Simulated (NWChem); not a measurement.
**GeH3Cl (SMILES [Cl][GeH3]): levels of theory compared**

We compute a comparison of 4 runs (HF/STO-3G, HF/3-21G, B3LYP/6-31G*) of GeH3Cl. 

The results are computed with NWChem 7.3.0.

2 further runs of the same task are left out: 2 set aside as unsound or not needed.

**Experimental background.**

The values here refer to the free GeH₃Cl molecule, a symmetric top of C₃ᵥ symmetry, and all are compiled values from reference works. The Ge–Cl bond length is 2.150 Å, from infrared and microwave spectroscopy of the gas [3]. The total electric dipole moment in the gas phase is 2.13 ± 0.02 D [2].

Vibrational spectroscopy of the gas gives all six fundamentals, three of species a₁ and three doubly degenerate ones of species e. The Ge–H stretches lie at 2121 cm⁻¹ (ν₁, a₁) and 2129.1 cm⁻¹ (ν₄, e) [1]. The GeH₃ deformations follow at 848 cm⁻¹ (ν₂, a₁) and 874.7 cm⁻¹ (ν₅, e), and the GeH₃ rock at 603.9 cm⁻¹ (ν₆, e) [1]. The lowest fundamental, mainly the Ge–Cl stretch, is at 423 cm⁻¹ (ν₃, a₁) [1]. The two Ge–H stretches are thus only about 8 cm⁻¹ apart, with the degenerate one higher, while the two deformations differ by about 27 cm⁻¹ in the same order.

These are observed fundamentals, and anharmonicity places the two Ge–H stretches some tens of cm⁻¹ below the corresponding harmonic frequencies, with much smaller effects expected for the Ge–Cl stretch. The compiled values suit a general check of a calculation better than a fine test.

Sources

[1] a printed reference work, on vibrational frequencies of small polyatomic molecules
[2] a printed reference work, on gas-phase electric dipole moments of inorganic molecules
[3] a printed reference work, on gas-phase molecular structures, bond lengths and angles

This is context; the session makes no direct comparison.

## (1) The structure to begin with

GeH3Cl: 5 atoms, total charge 0, spin state singlet. As SMILES, `[Cl][GeH3]`. The coordinates come from a PBE0-D4/def2-TZVP relaxation.

Bond lengths: Cl1–Ge2 2.155 Å, Ge2–H3 1.532 Å, Ge2–H4 1.532 Å, Ge2–H5 1.532 Å. Angles: Cl1–Ge2–H3 107.1°, Cl1–Ge2–H4 107.1°, Cl1–Ge2–H5 107.1°, H3–Ge2–H4 111.7°, H3–Ge2–H5 111.7°, H4–Ge2–H5 111.7°.

## (2) Energy and gradient at HF/STO-3G (run 1)

Input file run.py:

```python
from ase import Atoms
from ase.calculators.nwchem import NWChem

system = Atoms('ClGeHHH', positions=[
    [-1.875800, -0.025100, 0.641300],
    [0.161800, -0.013900, -0.060600],
    [0.160400, 0.656200, -1.438100],
    [0.619000, -1.473700, -0.140600],
    [0.984500, 0.782900, 0.956700],
])

calc = NWChem(
    label='clgeh3',
    theory='scf',
    memory='2200 mb',
    basis='STO-3G',
    basispar='spherical bse',
    scf={'nopen': '0', 'rhf': None, 'thresh': '1e-08', 'maxiter': '80'},
)
system.calc = calc

forces = system.get_forces()
print("Total energy (eV):", round(system.get_potential_energy(), 6))
print("forces (eV/A):")
for s, f in zip(system.symbols, forces):
    print(f"{s:2s} {f[0]:10.5f} {f[1]:10.5f} {f[2]:10.5f}")
print("dipole (e A):", system.get_dipole_moment().round(4))
```

On the command line:

```
$ export ASE_NWCHEM_COMMAND="nwchem PREFIX.nwi > PREFIX.nwo"
$ python run.py
```

Standard output:

```text
Total energy (eV): -68249.861861
forces (eV/A):
Cl    0.07878    0.00041   -0.02736
Ge    1.50178    0.00905   -0.51617
H     0.00699   -0.83679    1.71817
H    -0.56549    1.82235    0.09780
H    -1.02207   -0.99497   -1.27244
dipole (e A): [ 0.6053  0.0033 -0.2085]
```

The calculator wrote clgeh3.nwi:

```
title "clgeh3"

permanent_dir clgeh3

scratch_dir clgeh3

start clgeh3

geometry units angstrom nocenter noautosym noautoz
  Cl -1.8757999999999999e+00 -2.5100000000000001e-02 6.4129999999999998e-01
  Ge 1.6180000000000000e-01 -1.3899999999999999e-02 -6.0600000000000001e-02
  H  1.6039999999999999e-01 6.5620000000000001e-01 -1.4380999999999999e+00
  H  6.1899999999999999e-01 -1.4737000000000000e+00 -1.4060000000000000e-01
  H  9.8450000000000004e-01 7.8290000000000004e-01 9.5669999999999999e-01
end

memory 2200 mb

basis spherical bse noprint
   * library STO-3G
end

scf
  nopen 0
  rhf
  thresh 1e-08
  maxiter 80
end

task scf gradient
```

clgeh3.nwo:

```text
Northwest Computational Chemistry Package (NWChem) 7.3.0
             --------------------------------------------------------

           Job information
           ---------------

    nwchem branch   = 7.3.0
    use scalapack   = T
    input           = clgeh3.nwi
    prefix          = clgeh3.
    data base       = clgeh3/clgeh3.db
    status          = startup
    nproc           =        1

           Memory information
           ------------------

    heap     =     72089594 doubles =      550.0 Mbytes
    stack    =     72089599 doubles =      550.0 Mbytes
    global   =    144179200 doubles =     1100.0 Mbytes (distinct from heap & stack)
    total    =    288358393 doubles =     2200.0 Mbytes
    verify   = yes
    hardfail = no

[... 116 lines left out ...]
 Total energy =   -2507.465091
[... 1 line left out ...]
 2-e energy   =    1185.912759
[... 8 lines left out ...]
 Convergence threshold     :          1.000E-08
[... 12 lines left out ...]
       Final RHF  results
[... 3 lines left out ...]
      One-electron energy =  -3863.984463100024
[... 1 line left out ...]
 Nuclear repulsion energy =    176.393834697616
[... 38 lines left out ...]
                       ROHF Final Molecular Orbital Analysis
[... 173 lines left out ...]
    atom               coordinates                        gradient
                 x          y          z           x          y          z
   1 Cl     -3.544748  -0.047432   1.211881   -0.001532  -0.000008   0.000532
   2 Ge      0.305758  -0.026267  -0.114517   -0.029205  -0.000176   0.010038
   3 H       0.303112   1.240038  -2.717615   -0.000136   0.016273  -0.033413
   4 H       1.169740  -2.784889  -0.265695    0.010997  -0.035439  -0.001902
   5 H       1.860435   1.479466   1.807901    0.019876   0.019349   0.024745

                 ----------------------------------------
                 |  Time  |  1-e(secs)   |  2-e(secs)   |
                 ----------------------------------------
                 |  CPU   |       0.00   |       0.36   |
                 ----------------------------------------
                 |  WALL  |       0.00   |       0.36   |
                 ----------------------------------------

 Task  times  cpu:        1.2s     wall:        1.2s
 Total times  cpu:        1.3s     wall:        1.3s
```

It took 2.1 s on 1 thread of Intel Xeon 6975P-C (Granite Rapids), shared host; peak memory 0.1 GiB.

## (3) Energy and gradient at HF/3-21G (run 2)

Input file clgeh3.xyz:

```xyz
5
ClGeH3
Cl    -1.875800    -0.025100     0.641300
Ge     0.161800    -0.013900    -0.060600
H      0.160400     0.656200    -1.438100
H      0.619000    -1.473700    -0.140600
H      0.984500     0.782900     0.956700
```

Input file run.py:

```python
from ase.io import read
from ase.calculators.nwchem import NWChem

mol = read('clgeh3.xyz')

calc = NWChem(
    label='clgeh3',
    theory='scf',
    memory='2200 mb',
    basis='3-21G',
    basispar='spherical bse',
    scf={'nopen': '0', 'rhf': None, 'thresh': '1e-08', 'maxiter': '80'},
)
mol.calc = calc

forces = mol.get_forces()
print("Total energy (eV):", round(mol.get_potential_energy(), 6))
print("forces (eV/A):")
for s, f in zip(mol.symbols, forces):
    print(f"{s:2s} {f[0]:10.5f} {f[1]:10.5f} {f[2]:10.5f}")
print("dipole (e A):", mol.get_dipole_moment().round(4))
```

On the command line:

```
$ export ASE_NWCHEM_COMMAND="nwchem PREFIX.nwi > PREFIX.nwo"
$ python run.py
```

Standard output:

```text
Total energy (eV): -68692.309433
forces (eV/A):
Cl   -1.49314   -0.00823    0.51417
Ge    1.55032    0.00931   -0.53314
H     0.00807   -0.04268    0.08479
H    -0.02093    0.09235    0.00206
H    -0.04438   -0.05075   -0.06783
dipole (e A): [ 0.6553  0.0036 -0.2258]
```

The calculator wrote clgeh3.nwi:

```
title "clgeh3"

permanent_dir clgeh3

scratch_dir clgeh3

start clgeh3

geometry units angstrom nocenter noautosym noautoz
  Cl -1.8757999999999999e+00 -2.5100000000000001e-02 6.4129999999999998e-01
  Ge 1.6180000000000000e-01 -1.3899999999999999e-02 -6.0600000000000001e-02
  H  1.6039999999999999e-01 6.5620000000000001e-01 -1.4380999999999999e+00
  H  6.1899999999999999e-01 -1.4737000000000000e+00 -1.4060000000000000e-01
  H  9.8450000000000004e-01 7.8290000000000004e-01 9.5669999999999999e-01
end

memory 2200 mb

basis spherical bse noprint
   * library 3-21G
end

scf
  nopen 0
  rhf
  thresh 1e-08
  maxiter 80
end

task scf gradient
```

clgeh3.nwo:

```text
Northwest Computational Chemistry Package (NWChem) 7.3.0
             --------------------------------------------------------

           Job information
           ---------------

    nwchem branch   = 7.3.0
    use scalapack   = T
    input           = clgeh3.nwi
    prefix          = clgeh3.
    data base       = clgeh3/clgeh3.db
    status          = startup
    nproc           =        1

           Memory information
           ------------------

    heap     =     72089594 doubles =      550.0 Mbytes
    stack    =     72089599 doubles =      550.0 Mbytes
    global   =    144179200 doubles =     1100.0 Mbytes (distinct from heap & stack)
    total    =    288358393 doubles =     2200.0 Mbytes
    verify   = yes
    hardfail = no

[... 116 lines left out ...]
 Total energy =   -2524.459592
[... 1 line left out ...]
 2-e energy   =    1170.020001
[... 8 lines left out ...]
 Convergence threshold     :          1.000E-08
[... 12 lines left out ...]
       Final RHF  results
[... 3 lines left out ...]
      One-electron energy =  -3869.555272625397
[... 1 line left out ...]
 Nuclear repulsion energy =    176.393834697616
[... 44 lines left out ...]
                       ROHF Final Molecular Orbital Analysis
[... 206 lines left out ...]
    atom               coordinates                        gradient
                 x          y          z           x          y          z
   1 Cl     -3.544748  -0.047432   1.211881    0.029037   0.000160  -0.009999
   2 Ge      0.305758  -0.026267  -0.114517   -0.030149  -0.000181   0.010368
   3 H       0.303112   1.240038  -2.717615   -0.000157   0.000830  -0.001649
   4 H       1.169740  -2.784889  -0.265695    0.000407  -0.001796  -0.000040
   5 H       1.860435   1.479466   1.807901    0.000863   0.000987   0.001319

                 ----------------------------------------
                 |  Time  |  1-e(secs)   |  2-e(secs)   |
                 ----------------------------------------
                 |  CPU   |       0.00   |       0.42   |
                 ----------------------------------------
                 |  WALL  |       0.00   |       0.42   |
                 ----------------------------------------

 Task  times  cpu:        1.5s     wall:        1.5s
 Total times  cpu:        1.5s     wall:        1.5s
```

It took 2.3 s on 1 thread of Intel Xeon 6975P-C (Granite Rapids), shared host; peak memory 0.1 GiB.

Run 3 isn't shown in full; the table further down has it.

## (4) Energy and gradient at B3LYP/6-31G(d) (Cartesian functions) (run 4)

Input file clgeh3.nw:

```
START clgeh3
memory total 2200 mb
GEOMETRY units angstrom noautosym nocenter noautoz
  Cl    -1.875800    -0.025100     0.641300
  Ge     0.161800    -0.013900    -0.060600
  H      0.160400     0.656200    -1.438100
  H      0.619000    -1.473700    -0.140600
  H      0.984500     0.782900     0.956700
END
BASIS
  * library 6-31G*
END
DFT
  xc b3lyp
  grid xfine
  convergence energy 1e-08
  iterations 100
  mulliken
  print medium
END
TASK dft gradient
```

On the command line:

```
$ nwchem clgeh3.nw > clgeh3.out
```

Standard output:

```text
[...]
          Wavefunction type:  closed shell.
          No. of atoms     :     5
          No. of electrons :    52
[...]
          Charge           :     0
          Spin multiplicity:     1
[...]
          AO basis - number of functions:    60
[...]
              XC Information
              --------------
                         B3LYP Method XC Potential
                     Hartree-Fock (Exact) Exchange  0.200
                        Slater Exchange Functional  0.800 local
                    Becke 1988 Exchange Functional  0.720 non-local
              Lee-Yang-Parr Correlation Functional  0.810
                  VWN I RPA Correlation Functional  0.190 local
[...]
 d= 0,ls=0.0,diis     1  -2538.7576750919 -2.72D+03  1.67D-02  1.10D+00     1.5
[...]
 d= 0,ls=0.0,diis     8  -2538.7956721114 -9.96D-10  7.10D-06  1.67D-07     9.4
         Total DFT energy =    -2538.795672111419
      One electron energy =    -3882.252499269859
           Coulomb energy =     1275.485112834114
    Exchange-Corr. energy =     -108.422120373292
 Nuclear repulsion energy =      176.393834697617
[...]
      Total Density - Mulliken Population Analysis
     ---------------------------------------------
    Atom       Charge   Shell Charges
 -----------   ------   -------------------------------------------------------
    1 Cl  17    17.21   2.00  1.99  5.97  1.46  3.62  0.55  1.66 -0.03
    2 Ge  32    31.93   2.00  1.99  6.00  1.93  5.99  1.35  2.16  0.09  0.22  6.92  2.96  0.32
    3 H    1     0.95   0.49  0.46
    4 H    1     0.95   0.49  0.46
    5 H    1     0.95   0.49  0.46
[...]
  wavefunction    = closed shell
                         DFT ENERGY GRADIENTS
    atom               coordinates                        gradient
                 x          y          z           x          y          z
   1 Cl     -3.544748  -0.047432   1.211881    0.009658   0.000054  -0.003324
   2 Ge      0.305758  -0.026267  -0.114517   -0.006939  -0.000054   0.002375
   3 H       0.303112   1.240038  -2.717615   -0.000188  -0.001125   0.002380
   4 H       1.169740  -2.784889  -0.265695   -0.000961   0.002461   0.000204
   5 H       1.860435   1.479466   1.807901   -0.001570  -0.001336  -0.001635
[...]
```

It took 14 s on 1 thread of Intel Xeon 6975P-C (Granite Rapids), shared host; peak memory 0.13 GiB.

## (5) All runs side by side

| run | level | iteration cap | module | energy (Eh) | dipole moment (D) | HOMO energy (eV) | LUMO energy (eV) | wall time |
| --- | --- | --- | --- | --- | --- | --- | --- | --- |
| 1 | HF/STO-3G | 80 | scf | -2508.136182 | 3.07 | -9.98 | 8.64 | 2.1 s |
| 2 | HF/3-21G | 80 | scf | -2524.395831 | 3.33 | -12.07 | 2.68 | 2.3 s |
| 3 | B3LYP/6-31G* (spherical functions) | 100 | dft | -2538.787339 | 2.22 | -8.37 | -0.59 | 13 s |
| 4 | B3LYP/6-31G* (Cartesian functions) | 100 | dft | -2538.795672 | 2.21 | -8.38 | -0.61 | 14 s |

## (6) Summary of results

| quantity | value |
| --- | --- |
| run 4: total energy | -2538.79567 Eh |
| run 4: dipole moment | 2.21 D |
| run 4: HOMO energy | -8.38 eV |
| run 4: LUMO energy | -0.61 eV |
| run 4: HOMO–LUMO gap | 7.77 eV |
| run 4: largest force on an atom | 0.525 eV/Å |

In words: The dipole moment (its size) runs from 2.21 D (B3LYP/6-31G*) to 3.33 D (HF/3-21G). The two ends differ in method and basis. The HOMO–LUMO gap runs from 7.77 eV (B3LYP/6-31G*) to 18.63 eV (HF/STO-3G). In run 1 the basis is minimal, so the values are rough. All runs together took 31 s, the longest 14 s.
